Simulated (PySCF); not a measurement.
**One shape, several levels: ICl (iodine monochloride)**

We compute a comparison of 5 runs (HF/STO-3G, HF/3-21G, BLYP/def2-TZVP, SVWN5/def2-TZVP, SCS-MP2/def2-TZVP) of ICl (iodine monochloride). The job is set up through a Python script.

The results are computed with PySCF 2.14.0.

2 further runs of the same task are left out: 2 set aside as unsound or not needed. Runs told in other sessions of the task aren't counted.

**Experimental background.**

All values here are compiled ones from reference works and refer to the gas.

Thermochemistry gives a small positive enthalpy of formation from the elements. At 298 K it is 17.5 ± 0.1 kJ/mol [2], and another compilation has a standard value of 4.25 kcal/mol [1], about 18 kJ/mol. At 0 K the values are 19.1 ± 0.1 kJ/mol [2] and 4.574 ± 0.025 kcal/mol [3], which agree within their uncertainties. The reference state of iodine is the crystal, so a calculated formation enthalpy also needs the energy of solid iodine; the dissociation energy avoids this.

For dissociation into atoms, compiled thermochemical data give 49.6 kcal/mol at 298 K [4]. This is slightly low for that temperature, where the usual value is a little over 50 kcal/mol. Other compilations give an experimental bond energy of 50.5 kcal/mol [5] and a dissociation energy of 2.16 eV [6], about 50 kcal/mol. A static calculation without spin-orbit coupling overestimates the dissociation energy by roughly 0.35 eV, mostly because it misses the fine-structure lowering of the free iodine atom, and by a further 0.02 eV or so if zero-point energy is omitted.

Ionisation of the molecule requires 10.088 ± 0.01 eV [2].

For the bond length, a compilation based mainly on molecular spectroscopy gives 2.32 Å [7], and another gives 2.3207 Å [8].

Hyperfine structure in the microwave rotational spectrum gives a ³⁵Cl quadrupole coupling constant, eQq/h, of −82.5 MHz [10]; the same magnitude appears in a second compilation [9]. This is an older result, and later work gives about −86 MHz. For ¹²⁷I the compiled magnitude is 2944 MHz [9], also an old value, with later measurements slightly smaller.

Sources

[1] a printed reference work, on standard formation enthalpies of inorganic substances
[2] a printed reference work, on gas-phase ionization energies and ion thermochemistry of chlorine compounds
[3] a printed reference work, on enthalpies of formation of small gas molecules
[4] a printed reference work, on bond dissociation energies of gaseous molecules
[5] a printed reference work, on polar covalence and bond energies of gaseous halides
[6] a printed reference work, on electron affinities and diatomic molecule dissociation energies
[7] a printed reference work, on bond energies and bond lengths of simple molecules
[8] a printed reference work, on bond force constants and lengths of diatomic molecules
[9] a printed reference work, on nuclear quadrupole coupling in diatomic halides
[10] a printed reference work, on nuclear quadrupole coupling constants and chemical bonding

The runs below aren't set against these values.

## Step 1: The structure to begin with

ICl: 2 atoms, total charge 0, spin state singlet. As SMILES, `ClI`. Geometry: relaxed at GFN2-xTB.

Bond lengths: Cl1–I2 2.307 Å.

## Step 2: A single-point energy at HF/STO-3G (run 1)

The input, run.py:

```python
from pyscf import gto, scf

mol = gto.Mole()
mol.atom = '''
Cl   0.000000   0.000000   0.000000
I    0.000000   0.000000   2.306520
'''
mol.spin = 0
mol.basis = 'sto-3g'
mol.charge = 0
mol.max_memory = 1860
mol.verbose = 3
mol.build()

mf = scf.RHF(mol)
mf.conv_tol = 1e-10
mf.kernel()
if not mf.converged:
    mf = mf.newton().run(mf.mo_coeff, mf.mo_occ)

e_final = mf.e_tot
print('E = %.10f Eh' % e_final)
```

Command:

```console
$ OMP_NUM_THREADS=1 python run.py
```

Log:

```text
converged SCF energy = -7305.26831856672
E = -7305.2683185667 Eh
```

It took 0.7 s on 1 thread of Arm Neoverse V1, shared host; peak memory 0.12 GiB.

## Step 3: The energy at HF/3-21G (run 2)

The input, job.py:

```python
# iodine monochloride
from pyscf import gto, scf

system = gto.M(
    atom='Cl 0.000000 0.000000 0.000000; I 0.000000 0.000000 2.306520',
    verbose=3,
    basis='3-21g',
    max_memory=1860,
    spin=0,
)

mf = scf.RHF(system)
mf.conv_tol = 1e-10
mf.kernel()
if not mf.converged:
    mf = mf.newton().run(mf.mo_coeff, mf.mo_occ)

etot = mf.e_tot
print('Final energy', etot)
```

Command:

```console
$ OMP_NUM_THREADS=1 python job.py
```

Log:

```text
converged SCF energy = -7344.57940420033
Final energy -7344.579404200326
```

Wall time 0.74 s (1 thread of Arm Neoverse V1, shared host); peak memory 0.12 GiB.

Runs 3 to 4 aren't shown in full; the table further down has their settings and results.

## Step 4: A single-point energy at SCS-MP2/def2-TZVP (core potential) (run 5)

The input, geometry.xyz:

```xyz
2

Cl     0.000000     0.000000     0.000000
I      0.000000     0.000000     2.306520
```

The input, run.py:

```python
# iodine monochloride
from pyscf import gto, scf, mp

molecule = gto.M(
    atom='geometry.xyz',
    basis='def2-tzvp',
    ecp={'I': 'def2-svp'},
    verbose=4,
    max_memory=1860,
    spin=0,
)

mf = scf.RHF(molecule)
mf.conv_tol = 1e-10
mf.kernel()
if not mf.converged:
    mf = mf.newton().run(mf.mo_coeff, mf.mo_occ)

pt = mp.MP2(mf, frozen=9).run()
e_tot = mf.e_tot + 1.2 * pt.e_corr_os + pt.e_corr_ss / 3
print('E = %.10f Eh' % e_tot)
```

Command:

```console
$ OMP_NUM_THREADS=1 python run.py
```

Log:

```text
PySCF version 2.14.0

[INPUT] num. atoms = 2
[INPUT] num. electrons = 42
[INPUT] charge = 0
[INPUT] spin (= nelec alpha-beta = 2S) = 0
[INPUT] symmetry False subgroup None
[INPUT] Mole.unit = angstrom
[INPUT] Symbol           X                Y                Z      unit          X                Y                Z       unit  Magmom
[INPUT]  1 Cl     0.000000000000   0.000000000000   0.000000000000 AA    0.000000000000   0.000000000000   0.000000000000 Bohr   0.0
[INPUT]  2 I      0.000000000000   0.000000000000   2.306520000000 AA    0.000000000000   0.000000000000   4.358691100832 Bohr   0.0

nuclear repulsion = 97.5063362299048
number of shells = 29
number of NR pGTOs = 158
number of NR cGTOs = 87
basis = def2-tzvp
ecp = {'I': 'def2-svp'}

[... 43 lines left out ...]
converged SCF energy = -756.16562278465
[... 1 line left out ...]
******** <class 'pyscf.mp.mp2.RMP2'> ********
nocc = 12, nmo = 78
frozen orbitals 9
E(RMP2) = -756.844247150594  E_corr = -0.678624365943904
E(SCS-RMP2) = -756.782600088327  E_corr = -0.616977303677395
E_corr(same-spin) = -0.227736848602257
E_corr(oppo-spin) = -0.450887517341647
E = -756.7826000883 Eh
```

It took 2.2 s on 1 thread of Arm Neoverse V1, shared host; peak memory 0.2 GiB.

## Step 5: Overview of the runs

```
run                               level  core potential  integration grid   energy (Eh)  dipole moment (D) of the reference  HOMO energy (eV)  LUMO energy (eV)  wall time
  1                           HF/STO-3G               –                 –  -7305.268319                                1.50             -8.49              3.70      0.7 s
  2                            HF/3-21G               –                 –  -7344.579404                                2.20            -10.65             -0.17     0.74 s
  3     BLYP/def2-TZVP (core potential)        def2-svp                 5   -757.864709                                1.06             -6.39             -4.14      8.1 s
  4    SVWN5/def2-TZVP (core potential)        def2-svp                 5   -756.029259                                1.05             -6.72             -4.50      5.4 s
  5  SCS-MP2/def2-TZVP (core potential)        def2-svp                 –   -756.782600                                1.31            -10.50              0.14      2.2 s
```

## Step 6: Summary of results

| quantity | value |
| --- | --- |
| run 5: total energy | -756.78260 Eh |
| run 5: dipole moment (Hartree–Fock density) | 1.31 D |
| run 5: HOMO energy (Hartree–Fock orbitals) | -10.50 eV |
| run 5: LUMO energy (Hartree–Fock orbitals) | 0.14 eV |
| run 5: HOMO–LUMO gap (Hartree–Fock orbitals) | 10.64 eV |
| run 5: correlation energy (9 core orbitals frozen) | -617.0 mEh |

**Reading.** Over runs 1, 2, 3, 4 the dipole moment (its size) runs from 1.05 D (SVWN5/def2-TZVP) to 2.20 D (HF/3-21G). The two ends differ in method and basis and core potential. Over runs 1, 2, 3, 4 the HOMO–LUMO gap runs from 2.21 eV (SVWN5/def2-TZVP) to 12.19 eV (HF/STO-3G). Totals of different functionals can't be ranked against each other. Some runs of one species differ in core potentials or relativity; totals across that change don't compare. In run 1 the basis is minimal, so the values are rough. In runs 1, 2 relativity is left out where basis or elements ask for it. All runs together took 17 s, the longest 8.1 s.
